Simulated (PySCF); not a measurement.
**One shape, several levels: Li2 (lithium dimer)**

Wanted: a comparison of 6 runs (RPA/6-31G, RPA@PBE/6-31G, MP2/6-31G, CISD/6-31G, CCSD(T)/6-31G, FCI/6-31G) of Li2 (lithium dimer). Input form: a Python script.

The results are computed with PySCF 2.14.0.

**Experimental background.**

Li₂ (dilithium), free molecule: measured properties

In its X ¹Σg⁺ ground state, gas-phase Li₂ is held together by a single long, weak σ bond formed mainly from the two 2s electrons, and the values that follow, all from reference works, describe that bond and the response of its electrons.

The equilibrium bond length is given as 2.673 Å [10], 2.672 Å [7] and 2.67 Å [9], from spectroscopy. The rotational constant Bₑ is 0.6726 cm⁻¹ [10] or 0.672 cm⁻¹ [9], and a further work gives B as 0.67 cm⁻¹ [11]. Taken with the bond length, these constants correspond to ⁷Li₂; for ⁶Li₂ the same bond length would give a Bₑ about 17% larger.

The harmonic stretching wavenumber is 351.4 cm⁻¹ [9] or, rounded, 351 cm⁻¹ [8]. The 351.3 cm⁻¹ given for the Li–Li stretch [7] is also the harmonic constant, not the observed fundamental, and matches these. The harmonic constant is the one to set beside a calculated harmonic frequency, with the mass of ⁷Li used for both atoms.

The weakness of the bond shows in its dissociation energy. Spectroscopic data give D₀, counted from the ground vibrational level, as 8342 cm⁻¹ [5], or about 100 kJ/mol. Another compiled value is 101.0 ± 1.2 kJ/mol [6], and a third, 105 kJ/mol [4], is somewhat above the usual D₀. For comparison with calculation, D₀ is the best defined of the three, but it already includes the zero-point energy: the depth of the potential well, Dₑ, is larger by about 2 kJ/mol.

Removing one electron from the dimer takes 5.1127 ± 0.0003 eV [2], in agreement with a compiled 5.11 eV [1]. A lower figure of 4.96 eV [3] is an old value, about 0.15 eV below the other two, and is not a sound reference.

The diffuse bonding electrons also make the molecule highly polarizable. The average static dipole polarizability is 34 × 10⁻²⁴ cm³ [12], an older value, to be compared with one third of the trace of the calculated tensor.

Sources

[1] a printed reference work, on ionic radii, ionisation potentials and electron affinities
[2] a printed reference work, on gas-phase ionization energies and ion heats of formation
[3] a printed reference work, on Hartree-Fock wave functions of diatomic molecules
[4] a printed reference work, on bond dissociation and ionization energies of small molecules
[5] a printed reference work, on spectroscopic constants of ground-state diatomic molecules
[6] a printed reference work, on dissociation energies of small intermetallic molecules
[7] a printed reference work, on molecular spectroscopy data for small molecules
[8] a printed reference work, on vibrational spectra of diatomic molecules
[9] a printed reference work, on molecular orbitals and spectroscopic parameters of dimers
[10] a printed reference work, on spectroscopic constants of diatomic molecules
[11] a printed reference work, on rotational energy levels and spectroscopy of linear molecules
[12] a printed reference work, on average electric dipole polarizabilities of molecules

This is context; the session makes no direct comparison.

### Step 1. The molecule

Li2 has 2 atoms, charge 0, and is taken as a singlet. SMILES: `[Li][Li]`. The start is not the relaxed shape.

### Step 2. The energy at RPA/6-31G (run 1)

The input, start.xyz:

```xyz
2

Li     0.000000     0.000000    -0.534600
Li     0.000000     0.000000     2.672900
```

The input, input.py:

```python
from pyscf import gto, scf
from pyscf.gw.rpa import RPA

molecule = gto.Mole()
molecule.atom = 'start.xyz'
molecule.basis = '6-31g'
molecule.max_memory = 1860
molecule.verbose = 3
molecule.charge = 0
molecule.build()

mf = scf.RHF(molecule)
mf.conv_tol = 1e-10
mf.kernel()
if not mf.converged:
    mf = mf.newton().run(mf.mo_coeff, mf.mo_occ)

rpa = RPA(mf)
rpa.kernel()
e_exx = mf.e_tot
e_final = e_exx + rpa.e_corr
print(f'total energy: {e_final:.8f} hartree')
```

On the command line:

```console
$ OMP_NUM_THREADS=1 python input.py
```

The log of the run:

```text
converged SCF energy = -14.8630189559829
E(RPA) = -14.8884126569489  E_corr = -0.0253245388995172  E_hf = -14.8630881180493
total energy: -14.88834349 hartree
```

Run time: 0.52 s. Hardware: 1 thread of AMD EPYC 9R14 (Zen 4), shared host; peak memory 0.12 GiB.

### Step 3. A single-point energy at RPA@PBE/6-31G (run 2)

The input, job.py:

```python
from pyscf import gto, dft
from pyscf.gw.rpa import RPA

mol = gto.Mole()
mol.atom = [
    ('Li', (0.000000, 0.000000, -0.534600)),
    ('Li', (0.000000, 0.000000, 2.672900)),
]
mol.basis = '6-31g'
mol.spin = 0
mol.verbose = 4
mol.max_memory = 1860
mol.build()

mf = dft.RKS(mol)
mf.xc = 'pbe'
mf.grids.level = 5
mf.conv_tol = 1e-10
mf.kernel()
if not mf.converged:
    mf = mf.newton().run(mf.mo_coeff, mf.mo_occ)

rpa = RPA(mf)
rpa.kernel()
e_exx = mf.to_hf().energy_tot(mf.make_rdm1())
e_final = e_exx + rpa.e_corr
print('Final energy', e_final)
```

On the command line:

```console
$ OMP_NUM_THREADS=1 python job.py
```

The log of the run:

```text
PySCF version 2.14.0

[INPUT] num. atoms = 2
[INPUT] num. electrons = 6
[INPUT] charge = 0
[INPUT] spin (= nelec alpha-beta = 2S) = 0
[INPUT] symmetry False subgroup None
[INPUT] Mole.unit = angstrom
[INPUT] Symbol           X                Y                Z      unit          X                Y                Z       unit  Magmom
[INPUT]  1 Li     0.000000000000   0.000000000000  -0.534600000000 AA    0.000000000000   0.000000000000  -1.010247586192 Bohr   0.0
[INPUT]  2 Li     0.000000000000   0.000000000000   2.672900000000 AA    0.000000000000   0.000000000000   5.051048958350 Bohr   0.0

nuclear repulsion = 1.48483083344661
number of shells = 10
number of NR pGTOs = 44
number of NR cGTOs = 18
basis = 6-31g
ecp = {}

[... 50 lines left out ...]
converged SCF energy = -14.9469126009036
[... 1 line left out ...]
******** <class 'pyscf.gw.rpa.RPA'> ********
method = RPA
nocc = 3  nmo = 18
mem_avail = 1715.96  mem_blk = 0.00  auxlen = 112

******** <class 'pyscf.df.df.DF'> ********
auxbasis = auxmol.basis = {'Li': 'cc-pvdz-ri'}
Lowest orbital energy difference:  4.2320e-02
E(RPA) = -14.9160093268167  E_corr = -0.0551733414635298  E_hf = -14.8608359853532
Final energy -14.915942425279232
```

Run time: 1.1 s. Hardware: 1 thread of AMD EPYC 9R14 (Zen 4), shared host; peak memory 0.16 GiB.

Runs 3 to 5 aren't shown in full; the table further down has their settings and results.

### Step 4. The energy at FCI/6-31G (run 6)

The input, job.py:

```python
from pyscf import gto, scf, mcscf
from pyscf import fci

system = gto.Mole()
system.atom = '''
Li     0.000000     0.000000    -0.534600
Li     0.000000     0.000000     2.672900
'''
system.max_memory = 1860
system.verbose = 4
system.basis = '6-31g'
system.spin = 0
system.build()

mf = scf.RHF(system)
mf.conv_tol = 1e-10
mf.kernel()
if not mf.converged:
    mf = mf.newton().run(mf.mo_coeff, mf.mo_occ)

cas = mcscf.CASCI(mf, mf.mo_coeff.shape[-1] - 0, (system.nelec[0] - 0, system.nelec[1] - 0))  # full CI above the frozen core
cas.fcisolver = fci.direct_spin0.FCI(system)  # even spin states alone
cas.kernel()
print('<S^2> = %.4f' % cas.fcisolver.spin_square(cas.ci, cas.ncas, cas.nelecas)[0])
e_final = cas.e_tot
print('Final energy', e_final)
```

On the command line:

```console
$ OMP_NUM_THREADS=1 python job.py
```

The log of the run:

```text
PySCF version 2.14.0

[INPUT] num. atoms = 2
[INPUT] num. electrons = 6
[INPUT] charge = 0
[INPUT] spin (= nelec alpha-beta = 2S) = 0
[INPUT] symmetry False subgroup None
[INPUT] Mole.unit = angstrom
[INPUT] Symbol           X                Y                Z      unit          X                Y                Z       unit  Magmom
[INPUT]  1 Li     0.000000000000   0.000000000000  -0.534600000000 AA    0.000000000000   0.000000000000  -1.010247586192 Bohr   0.0
[INPUT]  2 Li     0.000000000000   0.000000000000   2.672900000000 AA    0.000000000000   0.000000000000   5.051048958350 Bohr   0.0

nuclear repulsion = 1.48483083344661
number of shells = 10
number of NR pGTOs = 44
number of NR cGTOs = 18
basis = 6-31g
ecp = {}

[... 33 lines left out ...]
converged SCF energy = -14.8630189559829
[... 1 line left out ...]
******** <class 'pyscf.mcscf.casci.CASCI'> ********
CAS (3e+3e, 18o), ncore = 0, nvir = 0
natorb = False
canonicalization = True
sorting_mo_energy = False
******** <class 'pyscf.fci.direct_spin0.FCISolver'> ********
max. cycles = 100
conv_tol = 1e-10
davidson only = False
linear dependence = 1e-14
level shift = 0.001
max iter space = 12
nroots = 1
pspace_size = 400
spin = None
Density matrix diagonal elements [1.99987022e+00 1.99986959e+00 1.80640477e+00 6.02965437e-02
 3.41047723e-02 3.41047723e-02 2.04739361e-02 1.30809089e-05
 1.30809089e-05 1.73817364e-02 8.67154156e-03 5.89355757e-03
 5.89355757e-03 2.22168538e-03 8.14274070e-05 8.14274070e-05
 7.17260895e-05 4.55257582e-03]
CASCI converged
CASCI E = -14.8901931119486  E(CI) = -16.3750239453952  S^2 = 0.0000000
<S^2> = 0.0000
Final energy -14.890193111948621
```

It took 6 s on 1 thread of AMD EPYC 9R14 (Zen 4), shared host; peak memory 0.24 GiB.

### Step 5. The series

```csv
run,level,integration grid,energy (Eh),dipole moment (D) of the reference,HOMO energy (eV),LUMO energy (eV),wall time
1,RPA/6-31G,–,-14.888343,0.00,-4.56,0.27,0.52 s
2,RPA@PBE/6-31G,5,-14.915942,0.00,-3.09,-1.94,1.1 s
3,MP2/6-31G,–,-14.879311,0.00,-4.56,0.27,0.52 s
4,CISD/6-31G,–,-14.890110,0.00,-4.56,0.27,0.52 s
5,CCSD(T)/6-31G,–,-14.890187,0.00,-4.56,0.27,0.58 s
6,FCI/6-31G,–,-14.890193,0.00,-4.56,0.27,6 s
```

### Step 6. Results

```
                                    quantity         value
                         run 6: total energy  -14.89019 Eh
 run 6: dipole moment (Hartree–Fock density)        0.00 D
  run 6: HOMO energy (Hartree–Fock orbitals)      -4.56 eV
  run 6: LUMO energy (Hartree–Fock orbitals)       0.27 eV
run 6: HOMO–LUMO gap (Hartree–Fock orbitals)       4.83 eV
                   run 6: correlation energy     -27.2 mEh
```

Against full CI in this basis: MP2 +10.9 mEh; CISD +0.1 mEh; CCSD(T) +0.0 mEh. All runs together took 9.3 s, the longest 6 s.
